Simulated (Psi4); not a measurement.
# BrCl (bromine chloride) at PBE0/def2-TZVPD (sweep point 3)

What is the vertical ionisation energy of BrCl (bromine chloride) at PBE0/def2-TZVPD (sweep point 3)? 

Program for the calculation: Psi4 1.11.

4 further runs of the same task are left out: 4 set aside as unsound or not needed.

**What is known from experiment.**

The values below refer to the gaseous diatomic molecule and come from reference works.

Microwave spectroscopy gives an equilibrium bond length r_e of 2.136091 ± 0.000021 Å [4]. Other compiled bond lengths are 2.138 Å [6] and 2.14 Å, the latter resting mainly on molecular spectroscopy [5]. Because r_e refers to the minimum of the potential curve, it can be compared directly with a calculated minimum, without a vibrational correction.

The energy for dissociation into gaseous Br and Cl atoms is listed as 51.5 kcal/mol at 298 K [1]. Compiled bond energies are 51.5 kcal/mol [2] and 52.1 kcal/mol [3]. The formation enthalpy at 298 K, combined with the well-known enthalpies of the atoms, leads to slightly more than 52 kcal/mol, which favours the higher figure at that temperature. A static calculation without spin–orbit coupling should give a larger well depth. Fine structure of the separated atoms, chiefly bromine, lowers the measured energy by about 4 kcal/mol, and zero-point motion lowers it by a further 0.6 kcal/mol or so. Thermal enthalpy at 298 K restores about 0.7 kcal/mol.

The standard enthalpy of formation of the gas is 14.6 kJ/mol [7], also given as 3.50 kcal/mol at 298 K [8]. At 0 K it is 5.28 kcal/mol [9]. The two temperatures involve different reference states, since bromine is liquid at 298 K and crystalline at 0 K.

The electric dipole moment has a magnitude of 0.52 D [10].

The nuclear quadrupole coupling constant eQq/h of ³⁵Cl, from hyperfine structure in the microwave rotational spectrum, is −103.6 MHz [12]; a 1955 compilation gives the same magnitude [11]. This is an early value, and later microwave work puts the magnitude roughly 1 % lower. For ⁷⁹Br the magnitude is 876.8 MHz [11].

Sources

[1] a printed reference work, on bond dissociation energies of gaseous molecules
[2] a printed reference work, on lone pairs, electronegativity and diatomic bond energies
[3] a printed reference work, on bond properties of heteronuclear diatomic molecules
[4] a printed reference work, on nuclear moments and diatomic microwave bond lengths
[5] a printed reference work, on bond energies and bond lengths of simple molecules
[6] a printed reference work, on bond force constants and lengths of diatomic molecules
[7] a printed reference work, on standard thermodynamic properties of inorganic substances
[8] a printed reference work, on thermodynamic properties of gaseous interhalogen compounds
[9] a printed reference work, on thermochemical properties of bromine and cadmium compounds
[10] a printed reference work, on molecular shape, bond polarity and dipole moments
[11] a printed reference work, on nuclear quadrupole coupling in diatomic halides
[12] a printed reference work, on nuclear quadrupole coupling constants and chemical bonding

This is context; the session makes no direct comparison.

### Step 1. The molecule

The species is BrCl (2 atoms), meant as a singlet with charge 0. SMILES: `ClBr`. The bond length is the measured one.

Bond lengths: Cl1–Br2 2.136 Å.

### Step 2. The energy at PBE0/def2-TZVPD (sweep point 3)

Contents of calc.dat:

```
memory 1600 MB

molecule molecule1 {
  0 1
  Cl     0.00000000     0.00000000     0.00000000
  Br     0.00000000     0.00000000     4.03657783
  units au
  symmetry c1
}

set {
  basis def2-TZVPD
  puream true
  scf_type pk
  dft_radial_points 35
  dft_spherical_points 110
}

energy_value, wavefunction = energy('pbe0', return_wfn=True)
print_variables()
```

The run is started by

```
$ psi4 -n 1 calc.dat calc.out
```

calc.out:

```text
[...]
  Running in c1 symmetry.
[...]
  Nuclear repulsion =  147.402087872042841
[...]
  Multiplicity = 1
[...]
  Nalpha       = 26
  Nbeta        = 26
[...]
    Number of basis functions: 103
[...]
   @RKS iter   1: -3033.62185934846775   -1.27673e+00   1.43323e-02 ADIIS/DIIS
[...]
   @RKS iter   8: -3033.90903204233473   -1.25342e-08   2.60526e-07 DIIS
[...]
    Orbital Energies [Eh]
    ---------------------
    Doubly Occupied:
       1A   -483.323058     2A   -101.752522     3A    -62.710994
       4A    -56.486470     5A    -56.480852     6A    -56.480852
       7A     -9.574549     8A     -8.830926     9A     -7.311115
      10A     -7.298693    11A     -7.298693    12A     -6.645918
      13A     -6.628013    14A     -6.628013    15A     -2.730118
      16A     -2.724985    17A     -2.724985    18A     -2.710548
      19A     -2.710449    20A     -0.921146    21A     -0.769719
      22A     -0.465928    23A     -0.404986    24A     -0.404986
      25A     -0.308646    26A     -0.308646
[...]
  @RKS Final Energy: -3033.90903204233473
   => Energetics <=
    Nuclear Repulsion Energy =            147.4020878720428414
    One-Electron Energy =               -4510.4459245446514615
    Two-Electron Energy =                1418.9808389392878780
    DFT Exchange-Correlation Energy =     -89.8460343090142715
    Empirical Dispersion Energy =           0.0000000000000000
    VV10 Nonlocal Energy =                  0.0000000000000000
    Total Energy =                      -3033.9090320423347293
[...]
 Multipole Moments:
 ------------------------------------------------------------------------------------
     Multipole            Electronic (a.u.)      Nuclear  (a.u.)        Total (a.u.)
 ------------------------------------------------------------------------------------
 L = 1.  Multiply by 2.5417464519 to convert [e a0] to [Debye]
 Dipole X            :          0.0000000            0.0000000            0.0000000
 Dipole Y            :          0.0000000            0.0000000            0.0000000
 Dipole Z            :          4.3500193           -4.1717849            0.1782344
 Magnitude           :                                                    0.1782344
[...]
```

It took 2.9 s on 1 thread of Intel Xeon 6975P-C (Granite Rapids), shared host; peak memory 0.47 GiB.

### Step 3. The doublet cation, same level

Contents of brcl.in:

```
memory 1.6 GB

molecule {
  1 2
  Cl     0.00000000     0.00000000     0.00000000
  Br     0.00000000     0.00000000     4.03657783
  units bohr
  symmetry c1
}

set reference uks
set puream true
set scf_type pk
set dft_radial_points 35
set dft_spherical_points 110
set maxiter 150

e = energy('pbe0/def2-TZVPD')
print_variables()
```

The run is started by

```
$ psi4 brcl.in brcl.out -n 1
```

brcl.out:

```text
[...]
  Running in c1 symmetry.
[...]
  Nuclear repulsion =  147.402087872042841
[...]
  Multiplicity = 2
[...]
  Nalpha       = 26
  Nbeta        = 25
[...]
    Number of basis functions: 103
[...]
   @UKS iter   1: -3033.24739403997637   -9.02269e-01   1.37991e-02 ADIIS/DIIS
[...]
   @UKS iter  10: -3033.50590084619307   -1.47293e-08   4.46440e-07 DIIS
[...]
   @S^2 Observed:                7.543288668E-01
[...]
    Orbital Energies [Eh]
    ---------------------
    Alpha Occupied:
       1A   -483.651915     2A   -102.069824     3A    -63.037125
       4A    -56.811738     5A    -56.811247     6A    -56.805626
       7A     -9.886927     8A     -9.156281     9A     -7.621846
      10A     -7.619230    11A     -7.608028    12A     -6.967024
      13A     -6.963471    14A     -6.947826    15A     -3.054796
      16A     -3.054191    17A     -3.042728    18A     -3.038733
      19A     -3.035904    20A     -1.223111    21A     -1.078643
      22A     -0.755030    23A     -0.713620    24A     -0.685085
      25A     -0.625147    26A     -0.592465
    Alpha Virtual:
[...]
  @UKS Final Energy: -3033.50590084619307
   => Energetics <=
    Nuclear Repulsion Energy =            147.4020878720428414
    One-Electron Energy =               -4494.2016147621525306
    Two-Electron Energy =                1402.8738867647812185
    DFT Exchange-Correlation Energy =     -89.5802607208654393
    Empirical Dispersion Energy =           0.0000000000000000
    VV10 Nonlocal Energy =                  0.0000000000000000
    Total Energy =                      -3033.5059008461935264
[...]
 Multipole Moments:
 ------------------------------------------------------------------------------------
     Multipole            Electronic (a.u.)      Nuclear  (a.u.)        Total (a.u.)
 ------------------------------------------------------------------------------------
 L = 1.  Multiply by 2.5417464519 to convert [e a0] to [Debye]
 Dipole X            :         -0.0000000            0.0000000           -0.0000000
 Dipole Y            :         -0.0000000            0.0000000           -0.0000000
 Dipole Z            :          3.9297787           -4.1717849           -0.2420062
 Magnitude           :                                                    0.2420062
[...]
```

Wall time 3.6 s (1 thread of Intel Xeon 6975P-C (Granite Rapids), shared host); peak memory 0.47 GiB.

### Step 4. Summary of results

Level: PBE0/def2-TZVPD (sweep point 3).

```
                                          quantity           value
                        singlet BrCl: total energy  -3033.90903 Eh
                       singlet BrCl: dipole moment          0.45 D
                         singlet BrCl: HOMO energy        -8.40 eV
                         singlet BrCl: LUMO energy        -3.42 eV
                       singlet BrCl: HOMO–LUMO gap         4.98 eV
                      doublet cation: total energy  -3033.50590 Eh
doublet cation: HOMO energy (highest over α and β)       -15.87 eV
 doublet cation: LUMO energy (lowest over α and β)       -13.56 eV
                              doublet cation: ⟨S²⟩           0.754
vertical ionisation energy (to the doublet cation)       10.970 eV
```

The vertical ionisation energy comes to 10.97 eV (1058 kJ/mol). The negative HOMO energy of the first species, 8.40 eV, lies 2.57 eV below that difference.
